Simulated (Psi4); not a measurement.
**GeH3Cl (chlorogermane) at BLYP/def2-TZVP**

What is the energy change on altering one bond length of GeH3Cl (chlorogermane) at BLYP/def2-TZVP? 

Program for the calculation: Psi4 1.11.

5 further runs of the same task are left out: 5 that didn't finish.

**Experimental background.**

The values here refer to the free GeH₃Cl molecule, a symmetric top of C₃ᵥ symmetry, and all are compiled values from reference works. The Ge–Cl bond length is 2.150 Å, from infrared and microwave spectroscopy of the gas [3]. The total electric dipole moment in the gas phase is 2.13 ± 0.02 D [2].

Vibrational spectroscopy of the gas gives all six fundamentals, three of species a₁ and three doubly degenerate ones of species e. The Ge–H stretches lie at 2121 cm⁻¹ (ν₁, a₁) and 2129.1 cm⁻¹ (ν₄, e) [1]. The GeH₃ deformations follow at 848 cm⁻¹ (ν₂, a₁) and 874.7 cm⁻¹ (ν₅, e), and the GeH₃ rock at 603.9 cm⁻¹ (ν₆, e) [1]. The lowest fundamental, mainly the Ge–Cl stretch, is at 423 cm⁻¹ (ν₃, a₁) [1]. The two Ge–H stretches are thus only about 8 cm⁻¹ apart, with the degenerate one higher, while the two deformations differ by about 27 cm⁻¹ in the same order.

These are observed fundamentals, and anharmonicity places the two Ge–H stretches some tens of cm⁻¹ below the corresponding harmonic frequencies, with much smaller effects expected for the Ge–Cl stretch. The compiled values suit a general check of a calculation better than a fine test.

Sources

[1] a printed reference work, on vibrational frequencies of small polyatomic molecules
[2] a printed reference work, on gas-phase electric dipole moments of inorganic molecules
[3] a printed reference work, on gas-phase molecular structures, bond lengths and angles

This is context; the session makes no direct comparison.

### 1 The structure to begin with

GeH3Cl has 5 atoms, charge 0, and is taken as a singlet. As SMILES, `[Cl][GeH3]`. Geometry: relaxed at PBE0-D4/def2-TZVP.

Bond lengths: Cl1–Ge2 2.155 Å, Ge2–H3 1.532 Å, Ge2–H4 1.532 Å, Ge2–H5 1.532 Å. Angles: Cl1–Ge2–H3 107.1°, Cl1–Ge2–H4 107.1°, Cl1–Ge2–H5 107.1°, H3–Ge2–H4 111.7°, H3–Ge2–H5 111.7°, H4–Ge2–H5 111.7°.

### 2 Energy and forces at BLYP/def2-TZVP

The input, job.inp:

```
memory 1600 MB

molecule system {
  0 1
  Cl    -1.875800    -0.025100     0.641300
  Ge     0.161800    -0.013900    -0.060600
  H      0.160400     0.656200    -1.438100
  H      0.619000    -1.473700    -0.140600
  H      0.984500     0.782900     0.956700
  symmetry c1
  no_reorient
  no_com
}

set {
  puream true
  e_convergence 1e-09
  d_convergence 1e-08
  scf_type pk
  dft_radial_points 99
  dft_spherical_points 590
}

e, wfn = gradient('blyp/def2-TZVP', return_wfn=True)
oeprop(wfn, 'WIBERG_LOWDIN_INDICES', 'LOWDIN_CHARGES', 'QUADRUPOLE')
```

Launch:

```console
psi4 job.inp job.out -n 1
```

job.out:

```text
Psi4 1.11 release

gradient() will perform analytic gradient computation.

   => Loading Basis Set <=

    Name: DEF2-TZVP
    Role: ORBITAL
    Keyword: BASIS

         ---------------------------------------------------------
                                   SCF
                              RKS Reference
                        1 Threads,   1525 MiB Core
         ---------------------------------------------------------

  ==> Geometry <==

    Molecular point group: c1
    Full point group: C1

    Geometry (in Angstrom), charge = 0, multiplicity = 1:

       Center              X                  Y                   Z               Mass
    ------------   -----------------  -----------------  -----------------  -----------------
         CL          -1.875800000000    -0.025100000000     0.641300000000    34.968852682000
         GE           0.161800000000    -0.013900000000    -0.060600000000    73.921177761000
         H            0.160400000000     0.656200000000    -1.438100000000     1.007825032230
         H            0.619000000000    -1.473700000000    -0.140600000000     1.007825032230
         H            0.984500000000     0.782900000000     0.956700000000     1.007825032230

  Running in c1 symmetry.

  Rotational constants: A =      2.59264  B =      0.11702  C =      0.11700 [cm^-1]
  Rotational constants: A =  77725.30174  B =   3508.08861  C =   3507.56714 [MHz]
  Nuclear repulsion =  176.393821920947829

  Charge       = 0
  Multiplicity = 1
  Electrons    = 52
  Nalpha       = 26
  Nbeta        = 26

  ==> Algorithm <==

  SCF Algorithm Type is PK.
  DIIS enabled.
  MOM disabled.
  Fractional occupation disabled.
  Guess Type is SAD.
  Energy threshold   = 1.00e-09
  Density threshold  = 1.00e-08
  Integral threshold = 1.00e-12

  ==> Primary Basis <==

  Basis Set: DEF2-TZVP
    Blend: DEF2-TZVP
    Number of shells: 41
    Number of basis functions: 103
    Number of Cartesian functions: 115
    Spherical Harmonics?: true
    Max angular momentum: 3

  ==> DFT Potential <==

   => LibXC <=

    Version 7.1.2

   => Composite Functional: BLYP <=

    BLYP GGA Exchange-Correlation Functional

    Deriv               =              1
    GGA                 =           TRUE
    Meta                =          FALSE

    Exchange Hybrid     =          FALSE
    MP2 Hybrid          =          FALSE

   => Exchange Functionals <=

    1.0000     XC_GGA_X_B88

   => Correlation Functionals <=

    1.0000     XC_GGA_C_LYP

   => LibXC Density Thresholds  <==

    XC_GGA_C_LYP:  1.00E-14
    XC_GGA_X_B88:  1.00E-15

   => Molecular Quadrature <=

    Radial Scheme          =       TREUTLER
    Pruning Scheme         =           NONE
    Nuclear Scheme         =       TREUTLER

    Blocking Scheme        =         OCTREE
    BS radius alpha        =              1
    Pruning alpha          =              1
    Radial Points          =             99
    Spherical Points       =            590
    Total Points           =         275841
    Total Blocks           =           2044
    Max Points             =            256
    Max Functions          =            102
    Weights Tolerance      =       1.00E-15

  ==> Integral Setup <==

  Using in-core PK algorithm.
   Calculation information:
      Number of atoms:                   5
      Number of AO shells:              41
      Number of primitives:             83
      Number of atomic orbitals:       115
      Number of basis functions:       103

      Integral cutoff                 1.00e-12
      Number of threads:                 1

  Performing in-core PK
  Using 28692092 doubles for integral storage.
  We computed 336742 shell quartets total.
  Whereas there are 371091 unique shell quartets.

  ==> DiskJK: Disk-Based J/K Matrices <==

    J tasked:                  Yes
    K tasked:                   No
    wK tasked:                  No
    Memory [MiB]:              858
    Schwarz Cutoff:          1E-12

  Cached 33.4% of DFT collocation blocks in 0.217 [GiB].

  Minimum eigenvalue in the overlap matrix is 8.8276788142E-03.
  Reciprocal condition number of the overlap matrix is 1.8845370774E-03.
    Using symmetric orthogonalization.

  ==> Pre-Iterations <==

  SCF Guess: Superposition of Atomic Densities via on-the-fly atomic UHF (no occupation information).

   -------------------------
    Irrep   Nso     Nmo
   -------------------------
     A        103     103
   -------------------------
    Total     103     103
   -------------------------

  ==> Iterations <==

                        Total Energy        Delta E     RMS |[F,P]|

   @RKS iter SAD: -2536.07208165490556   -2.53607e+03   0.00000e+00
   @RKS iter   1: -2537.23659866378830   -1.16452e+00   3.18290e-02 ADIIS/DIIS
   @RKS iter   2: -2507.45594376046847    2.97807e+01   1.30826e-01 ADIIS
   @RKS iter   3: -2537.33176026899082   -2.98758e+01   3.47083e-02 ADIIS/DIIS
   @RKS iter   4: -2539.07826904975218   -1.74651e+00   2.11632e-03 ADIIS/DIIS
   @RKS iter   5: -2539.09092942508232   -1.26604e-02   5.83449e-04 ADIIS/DIIS
   @RKS iter   6: -2539.09313559003976   -2.20616e-03   6.55509e-05 DIIS
   @RKS iter   7: -2539.09315915154684   -2.35615e-05   3.36532e-05 DIIS
   @RKS iter   8: -2539.09316520061566   -6.04907e-06   4.50936e-06 DIIS
   @RKS iter   9: -2539.09316530959723   -1.08982e-07   1.66868e-06 DIIS
   @RKS iter  10: -2539.09316532626872   -1.66715e-08   1.40882e-07 DIIS
   @RKS iter  11: -2539.09316532641287   -1.44155e-10   1.93299e-08 DIIS
   @RKS iter  12: -2539.09316532641196    9.09495e-13   2.82992e-09 DIIS
  Energy and wave function converged.

  ==> Post-Iterations <==

   Electrons on quadrature grid:
      Ntotal   =   51.9999998442 ; deviation = -1.558e-07

    Orbital Energies [Eh]
    ---------------------

    Doubly Occupied:

       1A   -397.211157     2A   -100.705072     3A    -49.214897
       4A    -43.839551     5A    -43.838017     6A    -43.838017
       7A     -9.154570     8A     -6.983471     9A     -6.976326
      10A     -6.976326    11A     -5.992000    12A     -4.214287
      13A     -4.209440    14A     -4.209440    15A     -1.124735
      16A     -1.121816    17A     -1.121815    18A     -1.118421
      19A     -1.118420    20A     -0.733332    21A     -0.513641
      22A     -0.335333    23A     -0.335158    24A     -0.335148
      25A     -0.266039    26A     -0.266036

    Virtual:

      27A     -0.041373    28A     -0.009439    29A      0.023356
      30A      0.023371    31A      0.144001    32A      0.144006
      33A      0.167001    34A      0.171001    35A      0.171006
      36A      0.186114    37A      0.262037    38A      0.303422
      39A      0.303429    40A      0.347072    41A      0.347081
      42A      0.388551    43A      0.390546    44A      0.390562
      45A      0.430053    46A      0.475639    47A      0.475642
      48A      0.550443    49A      0.550464    50A      0.557358
      51A      0.827182    52A      0.827187    53A      0.838005
      54A      0.915988    55A      0.915994    56A      0.918509
      57A      0.979628    58A      0.979638    59A      1.018416
      60A      1.110488    61A      1.183163    62A      1.183177
      63A      1.220695    64A      1.641513    65A      1.641528
      66A      1.670297    67A      1.726510    68A      1.726534
      69A      1.739906    70A      1.739912    71A      1.848899
      72A      1.848913    73A      1.865091    74A      1.929478
      75A      2.019841    76A      2.033804    77A      2.049486
      78A      2.049499    79A      2.143588    80A      2.149274
      81A      2.149276    82A      2.182381    83A      2.182395
      84A      2.212871    85A      2.265471    86A      2.265480
      87A      2.350326    88A      2.518434    89A      2.518442
      90A      2.559100    91A      2.701187    92A      2.701210
      93A      2.742843    94A      2.825467    95A      2.825477
      96A      4.180580    97A      4.180605    98A      4.509332
      99A      5.452620   100A     10.518664   101A     10.518666
     102A     10.781410   103A     24.675011

    Final Occupation by Irrep:
              A
    DOCC [    26 ]
    NA   [    26 ]
    NB   [    26 ]

  @RKS Final Energy: -2539.09316532641196

   => Energetics <=

    Nuclear Repulsion Energy =            176.3938219209478291
    One-Electron Energy =               -3882.9719325033588575
    Two-Electron Energy =                1275.9228183849083962
    DFT Exchange-Correlation Energy =    -108.4378731289095441
    Empirical Dispersion Energy =           0.0000000000000000
    VV10 Nonlocal Energy =                  0.0000000000000000
    Total Energy =                      -2539.0931653264119632

Computation Completed

Properties will be evaluated at   0.000000,   0.000000,   0.000000 [a0]

Properties computed using the SCF density matrix

 Multipole Moments:

 ------------------------------------------------------------------------------------
     Multipole            Electronic (a.u.)      Nuclear  (a.u.)        Total (a.u.)
 ------------------------------------------------------------------------------------

 L = 1.  Multiply by 2.5417464519 to convert [e a0] to [Debye]
 Dipole X            :         47.8235750          -47.1431866            0.6803884
 Dipole Y            :          1.7159886           -1.7122808            0.0037077
 Dipole Z            :        -15.9964649           15.7620166           -0.2344483
 Magnitude           :                                                    0.7196583

 ------------------------------------------------------------------------------------

	total time  =         17 seconds =       0.28 minutes

         ------------------------------------------------------------
                                   SCF GRAD
         ------------------------------------------------------------

  ==> Geometry <==

    Molecular point group: c1
    Full point group: C1

    Geometry (in Angstrom), charge = 0, multiplicity = 1:

       Center              X                  Y                   Z               Mass
    ------------   -----------------  -----------------  -----------------  -----------------
         CL          -1.875800000000    -0.025100000000     0.641300000000    34.968852682000
         GE           0.161800000000    -0.013900000000    -0.060600000000    73.921177761000
         H            0.160400000000     0.656200000000    -1.438100000000     1.007825032230
         H            0.619000000000    -1.473700000000    -0.140600000000     1.007825032230
         H            0.984500000000     0.782900000000     0.956700000000     1.007825032230

  Nuclear repulsion =  176.393821920947829

  ==> Basis Set <==

  Basis Set: DEF2-TZVP
    Blend: DEF2-TZVP
    Number of shells: 41
    Number of basis functions: 103
    Number of Cartesian functions: 115
    Spherical Harmonics?: true
    Max angular momentum: 3

  ==> DirectJKGrad: Integral-Direct SCF Gradients <==

    Gradient:                    1
    J tasked:                  Yes
    K tasked:                   No
    wK tasked:                  No
    Integrals threads:           1
    Schwarz Cutoff:          1E-12

  ==> DFT Potential <==

   => LibXC <=

    Version 7.1.2

   => Composite Functional: BLYP <=

    BLYP GGA Exchange-Correlation Functional

    Deriv               =              1
    GGA                 =           TRUE
    Meta                =          FALSE

    Exchange Hybrid     =          FALSE
    MP2 Hybrid          =          FALSE

   => Exchange Functionals <=

    1.0000     XC_GGA_X_B88

   => Correlation Functionals <=

    1.0000     XC_GGA_C_LYP

   => LibXC Density Thresholds  <==

    XC_GGA_C_LYP:  1.00E-14
    XC_GGA_X_B88:  1.00E-15

   => Molecular Quadrature <=

    Radial Scheme          =       TREUTLER
    Pruning Scheme         =           NONE
    Nuclear Scheme         =       TREUTLER

    Blocking Scheme        =         OCTREE
    BS radius alpha        =              1
    Pruning alpha          =              1
    Radial Points          =             99
    Spherical Points       =            590
    Total Points           =         275841
    Total Blocks           =           2044
    Max Points             =            256
    Max Functions          =            102
    Weights Tolerance      =       1.00E-15

  -Total Gradient:
     Atom            X                  Y                   Z
    ------   -----------------  -----------------  -----------------
       1        0.012198384257     0.000067666696    -0.004199095045
       2       -0.007486335941    -0.000056245512     0.002564372798
       3       -0.000452741280    -0.001753272019     0.003760080505
       4       -0.001654937653     0.003824939296     0.000370659670
       5       -0.002605759918    -0.002083229739    -0.002495570450

	total time  =         11 seconds =       0.18 minutes

Properties will be evaluated at   0.000000,   0.000000,   0.000000 [a0]
OEProp: No title given, name of density matrix used for the following properties is 'SCF density'

 Multipole Moments:

 ------------------------------------------------------------------------------------
     Multipole            Electronic (a.u.)      Nuclear  (a.u.)        Total (a.u.)
 ------------------------------------------------------------------------------------

 L = 1.  Multiply by 2.5417464519 to convert [e a0] to [Debye]
 Dipole X            :         47.8235750          -47.1431866            0.6803884
 Dipole Y            :          1.7159886           -1.7122808            0.0037077
 Dipole Z            :        -15.9964649           15.7620166           -0.2344483
 Magnitude           :                                                    0.7196583

 L = 2.  Multiply by 1.3450342976 to convert [e a0^2] to [Debye ang]
 Quadrupole XX       :       -246.9969108          221.5220825          -25.4748283
 Quadrupole XY       :         -2.4993854            2.4720141           -0.0273713
 Quadrupole XZ       :         72.4335769          -71.9203644            0.5132125
 Quadrupole YY       :        -35.5092314           11.5424508          -23.9667806
 Quadrupole YZ       :          0.8455370           -0.8362234            0.0093136
 Quadrupole ZZ       :        -60.2525143           36.1113472          -24.1411672
 Traceless XX        :       -132.7440253          131.7967890           -0.9472363
 Traceless YY        :         78.7436541          -78.1828427            0.5608114
 Traceless ZZ        :         54.0003712          -53.6139463            0.3864249

 ------------------------------------------------------------------------------------
  Lowdin Charges: (a.u.)
   Center  Symbol    Alpha    Beta     Spin     Total
       1    CL     8.46275  8.46275  0.00000  0.07450
       2    GE    15.93954 15.93954  0.00000  0.12091
       3     H     0.53257  0.53257  0.00000 -0.06513
       4     H     0.53257  0.53257  0.00000 -0.06514
       5     H     0.53257  0.53257  0.00000 -0.06513

  Total alpha = 26.00000, Total beta = 26.00000, Total charge = -0.00000

  Wiberg Bond Indices using Orthogonal Lowdin Orbitals:

  Irrep: 1 Size: 5 x 5

                 1                   2                   3                   4                   5

    1     0.00000000000000     1.73788672508746     0.03581796195066     0.03581850476450     0.03581988179430
    2     1.73788672508746     0.00000000000000     0.98107080539459     0.98107528790407     0.98106770192950
    3     0.03581796195066     0.98107080539459     0.00000000000000     0.01761221428016     0.01761099568162
    4     0.03581850476450     0.98107528790407     0.01761221428016     0.00000000000000     0.01761120149069
    5     0.03581988179430     0.98106770192950     0.01761099568162     0.01761120149069     0.00000000000000

  Atomic Valences:

 #  #
 Irrep: 1
      1:    1.845343073596919
      2:    4.681100520315618
      3:    1.052111977307031
      4:    1.052117208439416
      5:    1.052109780896116

    Psi4 run time: 0:00:28.72
```

Wall time 31 s (1 thread of Intel Xeon Platinum 8375C at 2.90GHz (Ice Lake), shared host); peak memory 0.7 GiB.

(Part 1 of 2 ends here.)
